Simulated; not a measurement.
# doublet [P2]+: levels of theory compared

Wanted: a comparison of 6 runs (UHF/STO-3G, U-wB97M-V/STO-3G, UCAM-B3LYP/STO-3G, UHSE06/STO-3G, USVWN5/STO-3G, UCCSDT/STO-3G) of doublet [P2]+. 

The results are computed with an electronic-structure code.

36 further runs of the same task are left out: 13 that didn't finish, 23 set aside as unsound or not needed.

**Experimental background.**

Diphosphorus, P₂: measured properties of the free molecule

All the values here are for P₂ in the gas and are taken from reference works.

Spectroscopy gives the geometry and the vibration of the molecule in its electronic ground state, X ¹Σg⁺. Ultraviolet spectroscopy puts the equilibrium P–P distance at 1.8931 Å [8]. Other compiled equilibrium distances are 1.8939 Å [5] and 1.89 Å [7], so the two more closely quoted lengths differ by 0.0008 Å. The harmonic vibrational constant ωₑ is given as 780.89 cm⁻¹ [5] and 780.8 cm⁻¹ [7]. Both are harmonic constants, to be compared with a calculated harmonic frequency; the observed fundamental lies a few cm⁻¹ lower because the bond is anharmonic.

Ionisation of the neutral molecule requires 10.53 eV [9] or 10.56 eV [7], a difference of 0.03 eV.

For dissociation into two phosphorus atoms, the energy D₀ of the ground state is 5.031 eV [5]. A second compilation gives a dissociation energy of 5.03 eV [6], and a third gives a P–P bond energy of 117 kcal/mol [4], or about 5.1 eV. D₀ is counted from the lowest vibrational level, so the well depth from a static calculation has to be reduced by the zero-point energy, about 0.05 eV, before the two are compared.

Thermochemical data give the enthalpy of formation of the gas from white phosphorus. The compiled values are 144.0 ± 2 kJ/mol at 298.15 K [3] and 143.65 ± 2.1 kJ/mol [1], which agree well within their uncertainties. An older value, 33.82 kcal/mol at 298.15 K [2], is lower by roughly 2 kJ/mol. White phosphorus is not the most stable form of the element, and a calculation that takes black phosphorus as its reference should give a larger enthalpy of formation.

Sources

[1] a printed reference work, on standard thermodynamic properties of minerals and elements
[2] a printed reference work, on heats and free energies of formation of compounds
[3] a printed reference work, on standard thermochemical values of elements and compounds
[4] a printed reference work, on lone pairs, electronegativity and diatomic bond energies
[5] a printed reference work, on spectroscopic constants of diatomic molecules
[6] a printed reference work, on electron affinities and diatomic molecule dissociation energies
[7] a printed reference work, on atomic polarizabilities and spectroscopic constants of diatomic molecules
[8] a printed reference work, on gas-phase molecular structures of inorganic molecules
[9] a printed reference work, on ionic radii, ionisation potentials and electron affinities

The runs below aren't set against these values.

### Step 1. Starting point

[P2]+: 2 atoms, total charge +1, spin state doublet. SMILES of the parent species: `P#P`. The bond length is the one measured for the parent species. That shape belongs to the parent species and isn't relaxed for this state.

Bond lengths: P1–P2 1.893 Å.

### Step 2. A single-point energy at UHF/STO-3G (run 1)

job.yaml reads:

```yaml
crystal:
  periodic: [false, false, false]
  atoms:
    - symbol: P
      position_ang: [0.000000, 0.000000, 0.000000]
    - symbol: P
      position_ang: [0.000000, 0.000000, 1.893400]
basis:
  gaussian:
    orbitals: STO-3G
total_charge: 1
magnetization:
  spin_polarized: true
  initial_magnetization: 1
hamiltonian:
  xc: hf
accuracy: high
```

Command:

```bash
$ dft run job.yaml --threads 1 --pin off --max-ram 2610MiB --events-out events.jsonl --progress --plain --runs-dir runs
```

The program printed:

```text
Warning: RAYON_NUM_THREADS=1 ignored (pool sized by the plan → 1); use --threads N
Functional definition: HF
  name "HF"
  exchange = exact_x
  correlation = 0
299 factors; integrals over basis functions are off by at most 6.0e-9 eV
mean field evaluation 1: about -18328.1039 eV, gradient 1.3e0 eV
mean field evaluation 2: about -18328.1092 eV, gradient 1.3e0 eV
mean field evaluation 4: about -18328.1157 eV, gradient 2.3e-1 eV
mean field evaluation 8: about -18328.2894 eV, gradient 9.5e-1 eV
mean field evaluation 16: about -18328.4750 eV, gradient 5.0e-3 eV
mean field evaluation 32: about -18328.7988 eV, gradient 1.4e-7 eV
mean field evaluation 64: about -18328.2617 eV, gradient 1.8e0 eV
mean field evaluation 96: about -18324.0674 eV, gradient 5.4e0 eV
mean field evaluation 128: about -18309.4990 eV, gradient 2.0e1 eV
mean field -18328.79878349 eV, -673.5709315873 hartree, gradient 2.2e-8 eV, S^2 2.034177; 8 other end points of the search recorded, 0 dependent functions left out
reference -18328.79878349 eV, -673.5709315873 hartree; 15, 14 occupied and 3, 4 virtual orbitals, 299 factors
Total energy: -18328.79878349 eV, -673.5709315873 hartree
```

Run time: 0.43 s. Hardware: 1 thread of Arm Neoverse V2, shared host.

### Step 3. The energy at U-wB97M-V/STO-3G (run 2)

input.yaml reads:

```yaml
crystal:
  periodic: [false, false, false]
  atoms:
    - symbol: P
      position_ang: [0.000000, 0.000000, 0.000000]
    - symbol: P
      position_ang: [0.000000, 0.000000, 1.893400]
basis:
  gaussian:
    orbitals: STO-3G
total_charge: 1
magnetization:
  spin_polarized: true
  initial_magnetization: 1
hamiltonian:
  xc: {name: wB97M-V}
accuracy: high
```

Command:

```bash
$ dft run input.yaml --threads 1 --pin off --max-ram 2610MiB --events-out events.jsonl --progress --plain --runs-dir runs
```

The program printed, cut to the lines that bear on the results:

```text
Warning: RAYON_NUM_THREADS=1 ignored (pool sized by the plan → 1); use --threads N
Functional definition: wB97M-V
  name "wB97M-V"
[...]
  gx(w, u) = 1 - cx + cx01*u + cx10*w
  gss(w, u) = css00 + css04*u^4 + css10*w + css20*w^2 + css43*w^4*u^3
  gos(w, u) = cos00 + cos10*w + (cos20 + cos21*u)*w^2 + (cos60 + cos61*u)*w^6
[...]
      + integral(e_c_pw_mod_opposite_spin*gos(b97_w_opposite, b97_u_opposite)) + vv10(b, c)
299 factors; integrals over basis functions are off by at most 6.0e-9 eV
105 factors; integrals over basis functions are off by at most 1.1e-9 eV
[...]
mean field -18360.21336816 eV, -674.7253962804 hartree, gradient 3.9e-10 eV, S^2 0.750090; 2 other end points of the search recorded, 0 dependent functions left out
reference -18360.21336991 eV, -674.7253963444 hartree; 15, 14 occupied and 3, 4 virtual orbitals, 299 factors
Total energy: -18360.21336991 eV, -674.7253963444 hartree
```

Wall time 12 s (1 thread of Arm Neoverse V2, shared host); peak memory 0.37 GiB.

Runs 3 to 5 aren't shown in full; the table further down has their settings and results.

### Step 4. The energy at UCCSDT/STO-3G (run 6)

input.yaml reads:

```yaml
crystal:
  periodic: [false, false, false]
  atoms:
    - {symbol: P, position_ang: [0.000000, 0.000000, 0.000000]}
    - {symbol: P, position_ang: [0.000000, 0.000000, 1.893400]}
basis:
  gaussian: {orbitals: STO-3G}
correlation: {method: ccsdt, frozen_orbitals: {P: 5}}
scf: {omitted_lower_state_checks: [cluster_reference, increment]}
magnetization: {spin_polarized: true, initial_magnetization: 1}
accuracy: high
total_charge: 1
```

Command:

```bash
$ dft run input.yaml --threads 1 --pin off --max-ram 2610MiB --events-out events.jsonl --progress --plain --runs-dir runs
```

The program printed, cut to the lines that bear on the results:

```text
Warning: RAYON_NUM_THREADS=1 ignored (pool sized by the plan → 1); use --threads N
[... 2 set-up lines as earlier in the session ...]
[...]
299 factors; integrals over basis functions are off by at most 6.0e-9 eV
[...]
mean field -18328.79878349 eV, -673.5709315873 hartree, gradient 2.2e-8 eV, S^2 2.034177; 15 other end points of the search recorded, 0 dependent functions left out
10 core orbitals not correlated: weight in the atoms' cores, before any rotation towards them, 1.000 or more for the frozen orbitals, at most 0.000 for the correlated occupied ones
reference -18328.79878349 eV, -673.5709315873 hartree; 5, 4 occupied and 3, 4 virtual orbitals, 299 factors
second order -1.08893539 eV of doubles, -0.00000000 eV of singles
cycle   1  -1.32148337 eV  change   -2.3e-1 eV  update   1.1e-1
[...]
cycle  42  -2.83256713 eV  change   6.6e-10 eV  update  2.2e-10
Total energy: -18331.63135063 eV, -673.6750265095 hartree
Checks for a lower state left out: cluster_reference, increment
```

Run time: 1.1 s. Hardware: 1 thread of Arm Neoverse V2, shared host.

### Step 5. Overview of the runs

```csv
run,level,frozen core orbitals,energy (Eh),⟨S²⟩,wall time
1,UHF/STO-3G,–,-673.570932,2.034,0.43 s
2,U-wB97M-V/STO-3G,–,-674.725396,0.750,12 s
3,UCAM-B3LYP/STO-3G,–,-674.612368,0.750,1.4 s
4,UHSE06/STO-3G,–,-674.396547,0.754,5.1 s
5,USVWN5/STO-3G,–,-672.090682,0.751,1.2 s
6,UCCSDT/STO-3G,10,-673.675027,2.034,1.1 s
```

### Step 6. Results

| quantity | value |
| --- | --- |
| run 6: total energy | -673.67503 Eh |
| run 6: correlation energy (10 core orbitals frozen) | -104.1 mEh |
| run 6: ⟨S²⟩ of the reference determinant | 2.034 |
| run 6: T1 diagnostic | 0.142 |

In words: Totals of different functionals can't be ranked against each other. In runs 1, 2, 3, 4, 5, 6 the basis is minimal, so the values are rough. Spin contamination of the reference: run 1 ⟨S²⟩ = 2.03, run 6 ⟨S²⟩ = 2.03. Where it is this large, the reference is a mixture of spin states, and values that rest on it are in doubt. All runs together took 21 s, the longest 12 s.
